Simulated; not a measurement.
# F2 (fluorine) at HSE06/STO-3G

Aim: the vertical singlet–triplet gap of F2 (fluorine) at HSE06/STO-3G, from 2 runs. 

The results are computed with an electronic-structure code.

21 further runs of the same task are left out: 21 set aside as unsound or not needed.

**What is known from experiment.**

The values below, for gaseous F₂ in its electronic ground state, are compiled in reference works and serve as a guide rather than as fine tests. The bond dissociation energy is given as 37.8 kcal/mol at 298 K [1], 156 kJ/mol [3] and 1.66 eV [2]. The last exceeds the usual zero-kelvin value of 1.60 eV by about the zero-point energy. A static calculation without spin–orbit coupling gives a well deeper than the zero-kelvin dissociation energy by about 0.09 eV: some 0.06 eV is zero-point energy, and 0.03 eV comes from the spin–orbit lowering of the two separated atoms. The dissociation enthalpy at 298 K lies about 0.04 eV above the zero-kelvin value.

The equilibrium bond length is 1.4119 Å from Raman spectroscopy [4], also listed as 1.41 Å [2]. An old value of 1.435 Å [5] is too long. The rotational constant, 0.89 cm⁻¹ [9], agrees with the shorter distance; the longer one would give about 0.86 cm⁻¹.

For the stretching vibration, the harmonic constant is 916.6 cm⁻¹ [2], and this is the number to set beside a harmonic calculation. An older value of 892 cm⁻¹ [8] lies near the observed fundamental, which anharmonicity places some 20 cm⁻¹ below the harmonic constant.

The first ionisation energy is 15.686 eV [2] or, rounded, 15.7 eV [6]; an old value of 15.83 eV [7] is high against the usual 15.7 eV. The electron affinity is 2.96 eV [10], an older value slightly below the usual 3.0–3.1 eV. It is to be compared with a calculation in which the anion is relaxed to its own, much longer bond length. The polarizability volume is 1.3 Å³ [11], a rounded older value.

Sources

[1] a printed reference work, on bond dissociation energies of gaseous molecules
[2] a printed reference work, on atomic polarizabilities and spectroscopic constants of diatomic molecules
[3] a printed reference work, on preparation and properties of halogen fluorides
[4] a printed reference work, on bond lengths and angles of gas-phase inorganic molecules
[5] a printed reference work, on semiempirical orbital calculations compared with observed diatomic molecules
[6] a printed reference work, on Hartree-Fock wave functions of diatomic molecules
[7] a printed reference work, on ionisation energies of atoms and small molecules
[8] a printed reference work, on real-space finite-difference calculations of diatomic molecules
[9] a printed reference work, on rotational energy levels and spectroscopy of linear molecules
[10] a printed reference work, on molecular dipole moments, polarizabilities and electron affinities
[11] a printed reference work, on intermolecular forces, dipole moments and molecular polarizabilities

This is context; the session makes no direct comparison.

## 1. The system as given

The species is F2 (2 atoms), meant as a singlet with charge 0. As SMILES, `FF`. The coordinates come from a PBE0-D4/def2-TZVP relaxation.

Bond lengths: F1–F2 1.376 Å.

## 2. The energy at HSE06/STO-3G

Input file molecule.yaml:

```yaml
basis:
  gaussian: {orbitals: STO-3G}
crystal:
  periodic: [false, false, false]
  atoms:
    - {symbol: F, position_ang: [-0.583900, 0.212400, -0.295000]}
    - {symbol: F, position_ang: [0.583900, -0.212400, 0.295000]}
hamiltonian: {xc: {name: HSE06}}
accuracy: high
```

Command:

```bash
$ dft run molecule.yaml --threads 1 --pin off --max-ram 2610MiB --events-out events.jsonl --progress --plain --runs-dir runs
```

Standard output:

```text
Warning: RAYON_NUM_THREADS=1 ignored (pool sized by the plan → 1); use --threads N
Functional definition: HSE06
  name "HSE06"
  parameter a = 0.25
  parameter omega = 0.11/bohr
  exchange = pbe_x - a*pbe_x_sr(omega) + a*exact_x_sr(omega)
  correlation = pbe_c
149 factors; integrals over basis functions are off by at most 4.8e-8 eV
30 factors; integrals over basis functions are off by at most 1.2e-9 eV
mean field evaluation 1: about -5347.4241 eV, gradient 5.8e0 eV
mean field evaluation 2: about -5347.5331 eV, gradient 9.7e-1 eV
mean field evaluation 4: about -5347.5412 eV, gradient 2.1e-1 eV
mean field evaluation 8: about -5347.5414 eV, gradient 4.1e-7 eV
mean field -5347.54138476 eV, -196.5185211961 hartree, gradient 2.5e-8 eV, S^2 0.000000; 0 other end points of the search recorded, 0 dependent functions left out
reference -5347.54138512 eV, -196.5185212095 hartree; 9, 9 occupied and 1, 1 virtual orbitals, 149 factors
Total energy: -5347.54138512 eV, -196.5185212095 hartree
```

It took 0.42 s on 1 thread of Arm Neoverse V2, shared host.

## 3. The triplet, same level

Input file job.yaml:

```yaml
crystal:
  periodic: [false, false, false]
  atoms:
    - {symbol: F, position_ang: [-0.583900, 0.212400, -0.295000]}
    - {symbol: F, position_ang: [0.583900, -0.212400, 0.295000]}
basis:
  gaussian: {orbitals: STO-3G}
magnetization: {spin_polarized: true, initial_magnetization: 2}
hamiltonian: {xc: {name: HSE06}}
accuracy: high
```

Command:

```bash
$ dft run job.yaml --threads 1 --pin off --max-ram 2610MiB --events-out events.jsonl --progress --plain --runs-dir runs
```

Standard output, shortened:

```text
Warning: RAYON_NUM_THREADS=1 ignored (pool sized by the plan → 1); use --threads N
[... 6 set-up lines as earlier in the session ...]
149 factors; integrals over basis functions are off by at most 4.8e-8 eV
30 factors; integrals over basis functions are off by at most 1.2e-9 eV
mean field evaluation 1: about -5343.2150 eV, gradient 1.0e0 eV
mean field evaluation 2: about -5343.2227 eV, gradient 3.6e-2 eV
mean field evaluation 4: about -5343.2885 eV, gradient 5.8e-4 eV
mean field evaluation 8: about -5343.2885 eV, gradient 2.9e-9 eV
mean field -5343.28845129 eV, -196.3622287740 hartree, gradient 4.5e-8 eV, S^2 2.000000; 0 other end points of the search recorded, 0 dependent functions left out
reference -5343.28845167 eV, -196.3622287878 hartree; 10, 8 occupied and 0, 2 virtual orbitals, 149 factors
Total energy: -5343.28845167 eV, -196.3622287878 hartree
```

Wall time 0.71 s (1 thread of Arm Neoverse V2, shared host).

## 4. Summary of results

Level: HSE06/STO-3G.

| quantity | value |
| --- | --- |
| singlet: total energy | -196.51852 Eh |
| triplet: total energy | -196.36223 Eh |
| triplet: ⟨S²⟩ | 2.000 |
| vertical energy of the triplet above the singlet | 4.253 eV |

In words: At this shape the triplet lies 4.25 eV (98 kcal/mol) above the singlet. In a minimal basis such a difference can be off by several eV, whatever the method.
